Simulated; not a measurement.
# SiH3 (silyl radical): levels of theory compared

Wanted: a comparison of 6 runs (U-wB97M-V/3-21G, UB2PLYP/3-21G, UB3LYP/3-21G, UPBE/3-21G, UPBE0/6-31G*, UCCSDT(Q)/6-31G*) of SiH3 (silyl radical). 

The calculation is run with an electronic-structure code.

53 further runs of the same task are left out: 53 set aside as unsound or not needed.

**Experimental background.**

The silyl radical is a pyramid of $C_{3v}$ symmetry with three Si–H bonds and an unpaired electron in a silicon orbital of mixed 3s and 3p character; the values below are compiled ones from reference works. The 3p part of that orbital appears in ESR of the radical isolated in krypton, where the $^{29}\mathrm{Si}$ anisotropic coupling constant $B$ has a magnitude of $24$ G [5]. The isotropic $^{1}\mathrm{H}$ coupling of the matrix-trapped radical is $8.1$ G [6]. In krypton the radical rotates, and the observed $g_\perp = 2.005$ and $g_\parallel = 2.007$ [5] are motional averages, not the principal values of a fixed molecule.

The pyramid inverts through a planar form, and its umbrella mode $\nu_2$ ($A_1$) lies at $727.9\ \mathrm{cm^{-1}}$ in the gas [4]. This is an anharmonic interval in a double-well potential, so a harmonic frequency computed at the pyramidal minimum should lie above it.

For the energy of the bonds, the enthalpy of formation of the gas at $298$ K is given as $205.4 \pm 13$ kJ/mol [1] and as $200.4 \pm 2.5$ kJ/mol [2], which agree within their uncertainties. The $\mathrm{H_2Si{-}H}$ dissociation energy is listed as $268$ kJ/mol [3], which is low against the usual value of about $290$ kJ/mol and is doubtful as a benchmark. Adding an electron to the half-filled orbital releases $1.406$ eV, the electron affinity [3].

Sources

[1] a printed reference work, on heats of formation of free radicals
[2] a printed reference work, on enthalpies of formation of free radicals
[3] a printed reference work, on structure and properties of AH3 type molecules
[4] a printed reference work, on vibrational frequencies of pyramidal XH3 molecules
[5] a printed reference work, on ESR of matrix-isolated Group IV hydride radicals
[6] a printed reference work, on EPR hyperfine couplings of small inorganic radicals

The runs below aren't set against these values.

**1. The system as given**

SiH3: 4 atoms, total charge 0, spin state doublet. As SMILES, `[SiH3]`. The H2–Si1 distance was set to 2.229 Å, away from the relaxed value. At this shape a bond of the SMILES string is far longer than usual.

Bond lengths: Si1–H3 1.486 Å, Si1–H4 1.486 Å. Angles: H3–Si1–H4 111.2°. A long bond or contact: Si1–H2 2.229 Å.

**2. A single-point energy at U-wB97M-V/3-21G (run 1)**

The input, input.yaml:

```yaml
crystal:
  periodic: [false, false, false]
  atoms:
    - {symbol: Si, position_ang: [0.161089, -0.373016, -0.808025]}
    - {symbol: H, position_ang: [0.559150, 0.665300, 1.123900]}
    - {symbol: H, position_ang: [-0.356731, -1.747766, -0.583865]}
    - {symbol: H, position_ang: [-0.761581, 0.417134, -1.663985]}
basis:
  gaussian:
    orbitals: 3-21G.json
magnetization:
  spin_polarized: true
  initial_magnetization: 1
hamiltonian:
  xc: {name: wB97M-V}
accuracy: high
```

The basis set 3-21G is read from a file made from the Basis Set Exchange's data (not shown).

Command:

```console
$ dft run input.yaml --threads 1 --pin off --max-ram 3480MiB --events-out events.jsonl --progress --plain --runs-dir runs
```

The log of the run:

```text
Warning: RAYON_NUM_THREADS=1 ignored (pool sized by the plan → 1); use --threads N
Functional definition: wB97M-V
  name "wB97M-V"
  parameter omega = 0.3/bohr
  parameter cx = 0.15
  parameter cx01 = 1.007
  parameter cx10 = 0.259
  parameter css00 = 0.443
  parameter css04 = -1.437
  parameter css10 = -4.535
  parameter css20 = -3.390
  parameter css43 = 4.278
  parameter cos00 = 1.000
  parameter cos10 = 1.358
  parameter cos20 = 2.924
  parameter cos21 = -8.812
  parameter cos60 = -1.390
  parameter cos61 = 9.142
  parameter b = 6.0
  parameter c = 0.01
  gx(w, u) = 1 - cx + cx01*u + cx10*w
  gss(w, u) = css00 + css04*u^4 + css10*w + css20*w^2 + css43*w^4*u^3
  gos(w, u) = cos00 + cos10*w + (cos20 + cos21*u)*w^2 + (cos60 + cos61*u)*w^6
  exchange = spin_sum(e_x_unif_sr(omega)*gx(b97_w, b97_u_x)) + cx*exact_x_sr(omega) + exact_x_lr(omega)
  correlation = spin_sum(e_c_pw_mod_same_spin*gss(b97_w, b97_u_same))
      + integral(e_c_pw_mod_opposite_spin*gos(b97_w_opposite, b97_u_opposite)) + vv10(b, c)
373 factors; integrals over basis functions are off by at most 3.6e-9 eV
158 factors; integrals over basis functions are off by at most 1.9e-9 eV
mean field evaluation 1: about -7879.4869 eV, gradient 3.4e0 eV
mean field evaluation 2: about -7879.6265 eV, gradient 1.4e0 eV
mean field evaluation 4: about -7879.6576 eV, gradient 1.7e-1 eV
mean field evaluation 8: about -7879.6548 eV, gradient 2.4e-2 eV
mean field evaluation 16: about -7879.6549 eV, gradient 7.3e-5 eV
mean field -7879.65488308 eV, -289.5719759314 hartree, gradient 8.2e-9 eV, S^2 0.751532; 2 other end points of the search recorded, 0 dependent functions left out
reference -7879.65488607 eV, -289.5719760411 hartree; 9, 8 occupied and 10, 11 virtual orbitals, 373 factors
Total energy: -7879.65488607 eV, -289.5719760411 hartree
```

Run time: 14 s. Hardware: 1 thread of Arm Neoverse V1, shared host; peak memory 0.36 GiB.

**3. A single-point energy at UB2PLYP/3-21G (run 2)**

The input, in.yaml:

```yaml
crystal:
  periodic: [false, false, false]
  atoms:
    - symbol: Si
      position_ang: [0.161089, -0.373016, -0.808025]
    - symbol: H
      position_ang: [0.559150, 0.665300, 1.123900]
    - symbol: H
      position_ang: [-0.356731, -1.747766, -0.583865]
    - symbol: H
      position_ang: [-0.761581, 0.417134, -1.663985]
basis:
  gaussian: {orbitals: 3-21G.json}
magnetization: {spin_polarized: true, initial_magnetization: 1}
hamiltonian: {xc: {name: B2PLYP}}
correlation: {frozen_orbitals: {H: 0, Si: 5}}
accuracy: high
```

The basis set 3-21G is read from a file made from the Basis Set Exchange's data (not shown).

Command:

```console
$ dft run in.yaml --threads 1 --pin off --max-ram 3480MiB --events-out events.jsonl --progress --plain --runs-dir runs
```

The log of the run:

```text
Warning: RAYON_NUM_THREADS=1 ignored (pool sized by the plan → 1); use --threads N
Functional definition: B2PLYP
  name "B2PLYP"
  parameter a = 0.53
  parameter c = 0.27
  exchange = (1 - a)*b88_x + a*exact_x
  correlation = (1 - c)*lyp_c + c*(mp2_os + mp2_ss)
373 factors; integrals over basis functions are off by at most 3.6e-9 eV
mean field evaluation 1: about -7875.9641 eV, gradient 2.9e0 eV
mean field evaluation 2: about -7875.9601 eV, gradient 2.9e0 eV
mean field evaluation 4: about -7876.1115 eV, gradient 5.6e-1 eV
mean field evaluation 8: about -7876.1184 eV, gradient 4.7e-2 eV
mean field evaluation 16: about -7876.1191 eV, gradient 2.1e-4 eV
mean field evaluation 32: about -7874.5265 eV, gradient 6.0e0 eV
mean field -7876.11913809 eV, -289.4420396994 hartree, gradient 2.6e-8 eV, S^2 0.770333; 2 other end points of the search recorded, 0 dependent functions left out
5 core orbitals not correlated: weight in the atoms' cores, before any rotation towards them, 1.000 or more for the frozen orbitals, at most 0.000 for the correlated occupied ones
reference -7876.11915764 eV, -289.4420404178 hartree; 4, 3 occupied and 10, 11 virtual orbitals, 373 factors
second order -2.04328481 eV of doubles, -0.00000000 eV of singles
Total energy: -7876.67084454 eV, -289.4623145374 hartree
```

It took 1.7 s on 1 thread of Arm Neoverse V1, shared host; peak memory 0.11 GiB.

Runs 3 to 5 aren't shown in full; the table further down has their settings and results.

**4. A single-point energy at UCCSDT(Q)/6-31G(d) (spherical functions) (run 6)**

input.yaml: that of step 2 with these lines changed.

```diff
@@ -8,9 +8,6 @@
 basis:
-  gaussian:
-    orbitals: 3-21G.json
-magnetization:
-  spin_polarized: true
-  initial_magnetization: 1
-hamiltonian:
-  xc: {name: wB97M-V}
+  gaussian: {orbitals: 6-31G_st_-spherical.json}
+magnetization: {spin_polarized: true, initial_magnetization: 1}
+correlation: {method: ccsdt_q, frozen_orbitals: {H: 0, Si: 5}}
 accuracy: high
+scf: {omitted_lower_state_checks: [cluster_reference, increment]}
```

The basis set 6-31G* is read from a file made from the Basis Set Exchange's data (not shown).

Command:

```console
$ dft run input.yaml --threads 1 --pin off --max-ram 3480MiB --events-out events.jsonl --progress --plain --runs-dir runs
```

The log of the run:

```text
Warning: RAYON_NUM_THREADS=1 ignored (pool sized by the plan → 1); use --threads N
Functional definition: HF
  name "HF"
  exchange = exact_x
  correlation = 0
these checks for a lower state are left out or cut short: cluster_reference, increment
450 factors; integrals over basis functions are off by at most 6.0e-9 eV
mean field evaluation 1: about -7904.8994 eV, gradient 6.4e0 eV
mean field evaluation 2: about -7904.9293 eV, gradient 6.5e0 eV
mean field evaluation 4: about -7905.5320 eV, gradient 7.7e-1 eV
mean field evaluation 8: about -7905.5613 eV, gradient 3.4e-1 eV
mean field evaluation 16: about -7905.6226 eV, gradient 2.8e-2 eV
mean field evaluation 32: about -7905.5531 eV, gradient 3.0e-5 eV
mean field -7905.62266435 eV, -290.5262742912 hartree, gradient 9.8e-8 eV, S^2 0.944209; 1 other end points of the search recorded, 0 dependent functions left out
5 core orbitals not correlated: weight in the atoms' cores, before any rotation towards them, 1.000 or more for the frozen orbitals, at most 0.000 for the correlated occupied ones
reference -7905.62266435 eV, -290.5262742912 hartree; 4, 3 occupied and 15, 16 virtual orbitals, 450 factors
second order -1.79962160 eV of doubles, -0.00000000 eV of singles
cycle   1  -2.25495337 eV  change   -4.6e-1 eV  update   7.6e-2
cycle   2  -2.61932251 eV  change   -3.6e-1 eV  update   5.1e-2
cycle   3  -2.75733491 eV  change   -1.4e-1 eV  update   3.5e-2
cycle   4  -2.85881828 eV  change   -1.0e-1 eV  update   2.2e-2
cycle   5  -2.87677283 eV  change   -1.8e-2 eV  update   1.0e-2
cycle   6  -2.89188419 eV  change   -1.5e-2 eV  update   3.5e-3
cycle   7  -2.88988063 eV  change    2.0e-3 eV  update   1.8e-3
cycle   8  -2.89039463 eV  change   -5.1e-4 eV  update   8.0e-4
cycle   9  -2.89078010 eV  change   -3.9e-4 eV  update   4.1e-4
cycle  10  -2.89074242 eV  change    3.8e-5 eV  update   2.5e-4
cycle  11  -2.89085651 eV  change   -1.1e-4 eV  update   1.4e-4
cycle  12  -2.89076742 eV  change    8.9e-5 eV  update   7.0e-5
cycle  13  -2.89073080 eV  change    3.7e-5 eV  update   2.8e-5
cycle  14  -2.89073272 eV  change   -1.9e-6 eV  update   1.3e-5
cycle  15  -2.89073693 eV  change   -4.2e-6 eV  update   6.8e-6
cycle  16  -2.89073670 eV  change    2.3e-7 eV  update   2.7e-6
cycle  17  -2.89073437 eV  change    2.3e-6 eV  update   1.2e-6
cycle  18  -2.89073335 eV  change    1.0e-6 eV  update   4.6e-7
cycle  19  -2.89073336 eV  change   -1.4e-8 eV  update   2.0e-7
cycle  20  -2.89073332 eV  change    4.6e-8 eV  update   9.0e-8
cycle  21  -2.89073330 eV  change    1.9e-8 eV  update   4.7e-8
cycle  22  -2.89073335 eV  change   -5.1e-8 eV  update   4.1e-8
cycle  23  -2.89073339 eV  change   -3.7e-8 eV  update   2.2e-8
cycle  24  -2.89073341 eV  change   -2.7e-8 eV  update   1.3e-8
cycle  25  -2.89073342 eV  change   -9.8e-9 eV  update   7.8e-9
cycle  26  -2.89073343 eV  change   -5.9e-9 eV  update   3.4e-9
cycle  27  -2.89073343 eV  change   -2.7e-9 eV  update   1.2e-9
cycle  28  -2.89073343 eV  change  -4.4e-10 eV  update  4.6e-10
perturbative correction -0.00279089 eV, -0.0001025632 hartree
Total energy: -7908.51618866 eV, -290.6326093486 hartree
Checks for a lower state left out: cluster_reference, increment
```

It took 1.4 s on 1 thread of Arm Neoverse V1, shared host; peak memory 0.091 GiB.

**5. Overview of the runs**

```csv
run,level,frozen core orbitals,energy (Eh),⟨S²⟩,wall time
1,U-wB97M-V/3-21G,–,-289.571976,0.752,14 s
2,UB2PLYP/3-21G,5,-289.462315,0.770,1.7 s
3,UB3LYP/3-21G,–,-289.637506,0.752,1.3 s
4,UPBE/3-21G,–,-289.455979,0.751,1.1 s
5,UPBE0/6-31G* (spherical functions),–,-291.007733,0.753,1.9 s
6,UCCSDT(Q)/6-31G* (spherical functions),5,-290.632609,0.944,1.4 s
```

**6. Results**

| quantity | value |
| --- | --- |
| run 6: total energy | -290.63261 Eh |
| run 6: correlation energy (5 core orbitals frozen) | -106.3 mEh |
| run 6: ⟨S²⟩ of the reference determinant | 0.944 |
| run 6: T1 diagnostic | 0.075 |

What this shows: Totals of different functionals can't be ranked against each other. Spin contamination of the reference: run 6 ⟨S²⟩ = 0.94. All runs together took 22 s, the longest 14 s.
